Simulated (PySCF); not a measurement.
# B2PLYP/STO-3G run of KF (SMILES [F][K])

What is the vertical singlet–triplet gap of KF at B2PLYP/STO-3G? The job is set up through a Python script.

Program for the calculation: PySCF 2.14.0.

8 further runs of the same task are left out: 1 that didn't finish, 7 set aside as unsound or not needed.

**What is known from experiment.**

Gaseous potassium fluoride: measured values for comparison with calculation

These values describe the free diatomic molecule KF, not the rock-salt solid, and all come from reference works.

The equilibrium bond length is 217.2 pm [3]. As an Re value, it can be set directly against the minimum of a computed potential curve.

The electric dipole moment is given as 28.68 × 10⁻³⁰ C m [3] and as 8.60 D [4]. The two are the same to the precision quoted, and they test how well a calculation describes charge transfer and polarisation of the ions.

The stretching frequency is 426.0 cm⁻¹ [3]. The source calls it a fundamental, but it is probably the harmonic constant ωe, which is the value to set against a harmonic calculation. The fundamental of this molecule lies lower than ωe by roughly 5 cm⁻¹.

For dissociation into neutral gaseous atoms, the bond energy at 298 K is 118.1 kcal/mol [1], a figure also given simply as the K–F bond energy [2]. A De of 490 kJ/mol, again to neutral atoms, lies about 4 kJ/mol lower after conversion [3]. A computed energy for separation into K⁺ and F⁻ is a different quantity.

The enthalpy of formation of the gas from the elements at 298.15 K is −77.2 kcal/mol [5]. This is an old compiled value, better suited to a consistency check than to a fine test of a thermochemical method.

Sources

[1] a printed reference work, on bond dissociation energies of gaseous molecules
[2] a printed reference work, on lone pairs, electronegativity and diatomic bond energies
[3] a printed reference work, on ionic bonding in gas-phase alkali halide molecules
[4] a printed reference work, on bond lengths and dipole moments of small molecules
[5] a printed reference work, on thermodynamic tables of gaseous halides and elements

The runs below aren't set against these values.

**1. Starting point**

The species is KF (2 atoms), meant as a singlet with charge 0. As SMILES, `[F][K]`. The shape is that of a PBE0-D4/def2-TZVP optimisation.

Bond lengths: F1–K2 2.188 Å.

**2. A single-point energy at B2PLYP/STO-3G**

Contents of run.py:

```python
# [F][K]
from pyscf import gto, dft, mp

mol = gto.M(
    atom='F 0.946100 -0.362400 0.470400; K -0.916600 0.302200 -0.466300',
    verbose=3,
    basis='sto-3g',
    max_memory=1860,
)

ks = dft.RKS(mol)
ks.xc = '0.53*HF + 0.47*B88, 0.73*LYP'
ks.conv_tol = 1e-10
ks.grids.level = 5
ks.kernel()
if not ks.converged:
    ks = ks.newton().run(ks.mo_coeff, ks.mo_occ)

pt = mp.MP2(ks, frozen=6).run()
etot = ks.e_tot + 0.27 * pt.e_corr
print('PT2 part  %.8f' % (0.27 * pt.e_corr))
print('E(%s) = %.9f' % ('B2PLYP', etot))
```

On the command line:

```
$ OMP_NUM_THREADS=1 python run.py
```

What it wrote:

```text
converged SCF energy = -691.802089237335
E(RMP2) = -691.898681276276  E_corr = -0.096592038941222
E(SCS-RMP2) = -691.900277520295  E_corr = -0.0981882829597916
PT2 part  -0.02607985
E(B2PLYP) = -691.828169088
```

It took 1.9 s on 1 thread of Arm Neoverse V1, shared host; peak memory 0.17 GiB.

**3. The triplet, same level**

Contents of calc.py:

```python
from pyscf import gto, dft, mp

mol = gto.M(
    atom=[
    ('F', (0.946100, -0.362400, 0.470400)),
    ('K', (-0.916600, 0.302200, -0.466300)),
],
    max_memory=1860,
    verbose=3,
    spin=2,
    basis='sto-3g',
)

calc0 = dft.UKS(mol, xc='0.53*HF + 0.47*B88, 0.73*LYP')
calc0.grids.level = 5
calc0.conv_tol = 1e-10
calc0.kernel()
if not calc0.converged:
    calc0 = calc0.newton().run(calc0.mo_coeff, calc0.mo_occ)

pt = mp.MP2(calc0, frozen=6).run()
e_final = calc0.e_tot + 0.27 * pt.e_corr
print('PT2 part  %.8f' % (0.27 * pt.e_corr))
print('E(%s) = %.9f' % ('B2PLYP', e_final))
```

On the command line:

```
$ OMP_NUM_THREADS=1 python calc.py
```

What it wrote:

```text
WARN: HOMO -0.0310165338456733 >= LUMO -0.525557292793409

converged SCF energy = -691.753716966577  <S^2> = 2.0002705  2S+1 = 3.0001803
E(UMP2) = -691.770401536659  E_corr = -0.0166845700821309
E(SCS-UMP2) = -691.770108701673  E_corr = -0.0163917350959458
PT2 part  -0.00450483
E(B2PLYP) = -691.758221800
```

Wall time 2.4 s (1 thread of Arm Neoverse V1, shared host); peak memory 0.18 GiB.

**4. Summary of results**

At B2PLYP/STO-3G, 6 core orbitals frozen:

```
                                                         quantity          value
                                            singlet: total energy  -691.82817 Eh
                                singlet: dipole moment (SCF part)         5.03 D
                       singlet: HOMO energy (SCF part's orbitals)       -2.64 eV
                       singlet: LUMO energy (SCF part's orbitals)        2.97 eV
                     singlet: HOMO–LUMO gap (SCF part's orbitals)        5.60 eV
                                            triplet: total energy  -691.75822 Eh
                                triplet: dipole moment (SCF part)         1.93 D
triplet: HOMO energy (SCF part's orbitals) (highest over α and β)       -0.36 eV
 triplet: LUMO energy (SCF part's orbitals) (lowest over α and β)        0.87 eV
                                                    triplet: ⟨S²⟩          2.000
                 vertical energy of the triplet above the singlet       1.903 eV
```

At this shape the triplet lies 1.90 eV (184 kJ/mol) above the singlet. In a minimal basis such a difference can be off by several eV, whatever the method.
